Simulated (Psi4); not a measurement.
# BrCl (bromine chloride): OMP2/def2-TZVPPD (density fitting for correlation)

Aim: the vertical singlet–triplet gap of BrCl (bromine chloride) at OMP2/def2-TZVPPD (density fitting for correlation), from 2 runs. 

The results are computed with Psi4 1.11.

1 further run of the same task is left out (set aside as unsound or not needed).

**What is known from experiment.**

The values below refer to the gaseous diatomic molecule and come from reference works.

Microwave spectroscopy gives an equilibrium bond length r_e of 2.136091 ± 0.000021 Å [4]. Other compiled bond lengths are 2.138 Å [6] and 2.14 Å, the latter resting mainly on molecular spectroscopy [5]. Because r_e refers to the minimum of the potential curve, it can be compared directly with a calculated minimum, without a vibrational correction.

The energy for dissociation into gaseous Br and Cl atoms is listed as 51.5 kcal/mol at 298 K [1]. Compiled bond energies are 51.5 kcal/mol [2] and 52.1 kcal/mol [3]. The formation enthalpy at 298 K, combined with the well-known enthalpies of the atoms, leads to slightly more than 52 kcal/mol, which favours the higher figure at that temperature. A static calculation without spin–orbit coupling should give a larger well depth. Fine structure of the separated atoms, chiefly bromine, lowers the measured energy by about 4 kcal/mol, and zero-point motion lowers it by a further 0.6 kcal/mol or so. Thermal enthalpy at 298 K restores about 0.7 kcal/mol.

The standard enthalpy of formation of the gas is 14.6 kJ/mol [7], also given as 3.50 kcal/mol at 298 K [8]. At 0 K it is 5.28 kcal/mol [9]. The two temperatures involve different reference states, since bromine is liquid at 298 K and crystalline at 0 K.

The electric dipole moment has a magnitude of 0.52 D [10].

The nuclear quadrupole coupling constant eQq/h of ³⁵Cl, from hyperfine structure in the microwave rotational spectrum, is −103.6 MHz [12]; a 1955 compilation gives the same magnitude [11]. This is an early value, and later microwave work puts the magnitude roughly 1 % lower. For ⁷⁹Br the magnitude is 876.8 MHz [11].

Sources

[1] a printed reference work, on bond dissociation energies of gaseous molecules
[2] a printed reference work, on lone pairs, electronegativity and diatomic bond energies
[3] a printed reference work, on bond properties of heteronuclear diatomic molecules
[4] a printed reference work, on nuclear moments and diatomic microwave bond lengths
[5] a printed reference work, on bond energies and bond lengths of simple molecules
[6] a printed reference work, on bond force constants and lengths of diatomic molecules
[7] a printed reference work, on standard thermodynamic properties of inorganic substances
[8] a printed reference work, on thermodynamic properties of gaseous interhalogen compounds
[9] a printed reference work, on thermochemical properties of bromine and cadmium compounds
[10] a printed reference work, on molecular shape, bond polarity and dipole moments
[11] a printed reference work, on nuclear quadrupole coupling in diatomic halides
[12] a printed reference work, on nuclear quadrupole coupling constants and chemical bonding

The runs below aren't set against these values.

## (1) The system as given

BrCl: 2 atoms, total charge 0, spin state singlet. As SMILES, `ClBr`. The bond length is the measured one.

Bond lengths: Cl1–Br2 2.136 Å.

## (2) The energy at OMP2/def2-TZVPPD (density fitting for correlation)

Input file input.dat:

```
memory 1.6 GB

molecule m {
  0 1
  Cl
  Br 1 R2

  R2 = 2.136065
  symmetry c1
}

set puream true
set e_convergence 1e-09
set d_convergence 1e-08
set scf_type pk
set num_frozen_docc 14

result, w = energy('omp2/def2-TZVPPD', return_wfn=True)
```

Launch:

```bash
$ psi4 -i input.dat -o output.dat -n 1
```

output.dat:

```text
[...]
  Running in c1 symmetry.
[...]
  Nuclear repulsion =  147.402087646513593
[...]
  Multiplicity = 1
[...]
  Nalpha       = 26
  Nbeta        = 26
[...]
    Number of basis functions: 108
[...]
   @RHF iter   1: -3031.71907516432793   -1.71918e+00   1.08440e-02 DIIS/ADIIS
[...]
   @RHF iter  11: -3031.90362252745172   -1.81899e-12   2.98673e-09 DIIS
[...]
    Orbital Energies [Eh]
    ---------------------
    Doubly Occupied:
       1A   -490.080117     2A   -104.883795     3A    -65.220788
       4A    -58.576757     5A    -58.574156     6A    -58.574156
       7A    -10.609135     8A     -9.892749     9A     -8.075963
      10A     -8.073716    11A     -8.073716    12A     -7.507115
      13A     -7.495842    14A     -7.495842    15A     -3.250900
      16A     -3.245549    17A     -3.245549    18A     -3.231258
      19A     -3.231258    20A     -1.165950    21A     -0.975506
      22A     -0.566238    23A     -0.539834    24A     -0.539834
      25A     -0.422210    26A     -0.422210
[...]
  @RHF Final Energy: -3031.90362252745172
   => Energetics <=
    Nuclear Repulsion Energy =            147.4020876465135927
    One-Electron Energy =               -4510.6711359220107624
    Two-Electron Energy =                1331.3654257480452543
    Total Energy =                      -3031.9036225274517165
[...]
 Multipole Moments:
 ------------------------------------------------------------------------------------
     Multipole            Electronic (a.u.)      Nuclear  (a.u.)        Total (a.u.)
 ------------------------------------------------------------------------------------
 L = 1.  Multiply by 2.5417464519 to convert [e a0] to [Debye]
 Dipole X            :          0.0000000            0.0000000            0.0000000
 Dipole Y            :          0.0000000            0.0000000            0.0000000
 Dipole Z            :          4.3671776           -4.1717849            0.1953927
 Magnitude           :                                                    0.1953927
[...]
	Warning: cc_lambda option is changed to TRUE
	For this residual convergence, default PCG convergence is:     1.00e-07
[...]
	DF-MP2 Total Energy (a.u.)         : -3032.36989423952355
[...]
	DF-MP2 Total Energy (a.u.)         : -3032.37572297331008
[...]
	DF-OMP2 Total Energy (a.u.)        : -3032.37572297332508
[...]
```

Wall time 42 s (1 thread of AMD EPYC 7R43 (Zen 3), shared host); peak memory 0.48 GiB.

## (3) The triplet at the same level

Input file input.inp:

```
memory 1.6 GB

molecule {
  0 3
  Cl     0.000000     0.000000     0.000000
  Br     0.000000     0.000000     2.136065
  symmetry c1
  no_reorient
  no_com
}

set {
  reference       uhf
  puream          true
  e_convergence   1e-09
  d_convergence   1e-08
  scf_type        pk
  num_frozen_docc 14
  maxiter         200
}

energy_value = energy('omp2/def2-TZVPPD')
print_variables()
```

Launch:

```bash
$ psi4 -i input.inp -o input.out -n 1
```

input.out:

```text
[...]
  Running in c1 symmetry.
[...]
  Nuclear repulsion =  147.402087646513593
[...]
  Multiplicity = 3
[...]
  Nalpha       = 27
  Nbeta        = 25
[...]
    Number of basis functions: 108
[...]
   @UHF iter   1: -3031.60117993576705   -1.60129e+00   1.10186e-02 ADIIS/DIIS
[...]
   @UHF iter  19: -3031.80953384932445   -1.54614e-11   1.67110e-09 DIIS
[...]
   @S^2 Observed:                2.025750396E+00
[...]
    Orbital Energies [Eh]
    ---------------------
    Alpha Occupied:
       1A   -490.103725     2A   -104.841559     3A    -65.243832
       4A    -58.602389     5A    -58.599735     6A    -58.595680
       7A    -10.571436     8A     -9.921718     9A     -8.047932
      10A     -8.038917    11A     -8.032637    12A     -7.539653
      13A     -7.530189    14A     -7.518848    15A     -3.275997
      16A     -3.274165    17A     -3.266243    18A     -3.259797
      19A     -3.258931    20A     -1.198836    21A     -1.043539
      22A     -0.641255    23A     -0.587593    24A     -0.544626
      25A     -0.471102    26A     -0.435889    27A     -0.328178
    Alpha Virtual:
[...]
  @UHF Final Energy: -3031.80953384932445
   => Energetics <=
    Nuclear Repulsion Energy =            147.4020876465135927
    One-Electron Energy =               -4510.4420950888124935
    Two-Electron Energy =                1331.2304735929740218
    Total Energy =                      -3031.8095338493249074
  UHF NO Occupations:
  HONO-2 :   25  A 1.9955586
  HONO-1 :   26  A 1.0000000
[...]
 Multipole Moments:
 ------------------------------------------------------------------------------------
     Multipole            Electronic (a.u.)      Nuclear  (a.u.)        Total (a.u.)
 ------------------------------------------------------------------------------------
 L = 1.  Multiply by 2.5417464519 to convert [e a0] to [Debye]
 Dipole X            :          0.0000000            0.0000000            0.0000000
 Dipole Y            :          0.0000000            0.0000000            0.0000000
 Dipole Z            :       -140.6749230          141.2802243            0.6053012
 Magnitude           :                                                    0.6053012
[...]
	Warning: cc_lambda option is changed to TRUE
	For this residual convergence, default PCG convergence is:     1.00e-07
[...]
	DF-SCS-MP2 Total Energy (a.u.)     : -3032.23906865459003
	DF-SOS-MP2 Total Energy (a.u.)     : -3032.22630424543331
[...]
	DF-SCS-OMP2 Total Energy (a.u.)    : -3032.24748598169708
	DF-SOS-OMP2 Total Energy (a.u.)    : -3032.19953685833480
	DF-SCS(N)-OMP2 Total Energy (a.u.) : -3032.05374454557614
[...]
	DF-OMP2 Total Energy (a.u.)        : -3032.27689028094755
[...]
```

It took 2.5 min on 1 thread of AMD EPYC 7R43 (Zen 3), shared host; peak memory 0.49 GiB.

## (4) Outcome

Level: OMP2/def2-TZVPPD (density fitting for correlation), 14 core orbitals frozen.

```
                                                           quantity           value
                                              singlet: total energy  -3032.37572 Eh
                       singlet: HOMO energy (Hartree–Fock orbitals)       -11.49 eV
                       singlet: LUMO energy (Hartree–Fock orbitals)         0.22 eV
                     singlet: HOMO–LUMO gap (Hartree–Fock orbitals)        11.71 eV
              singlet: correlation energy (14 core orbitals frozen)      -472.1 mEh
                                              triplet: total energy  -3032.27689 Eh
triplet: HOMO energy (Hartree–Fock orbitals) (highest over α and β)        -8.93 eV
 triplet: LUMO energy (Hartree–Fock orbitals) (lowest over α and β)        -2.01 eV
              triplet: correlation energy (14 core orbitals frozen)      -467.4 mEh
                         triplet: ⟨S²⟩ of the reference determinant           2.026
                   vertical energy of the triplet above the singlet        2.689 eV
```

What this shows: At this shape the triplet lies 2.69 eV (259 kJ/mol) above the singlet.
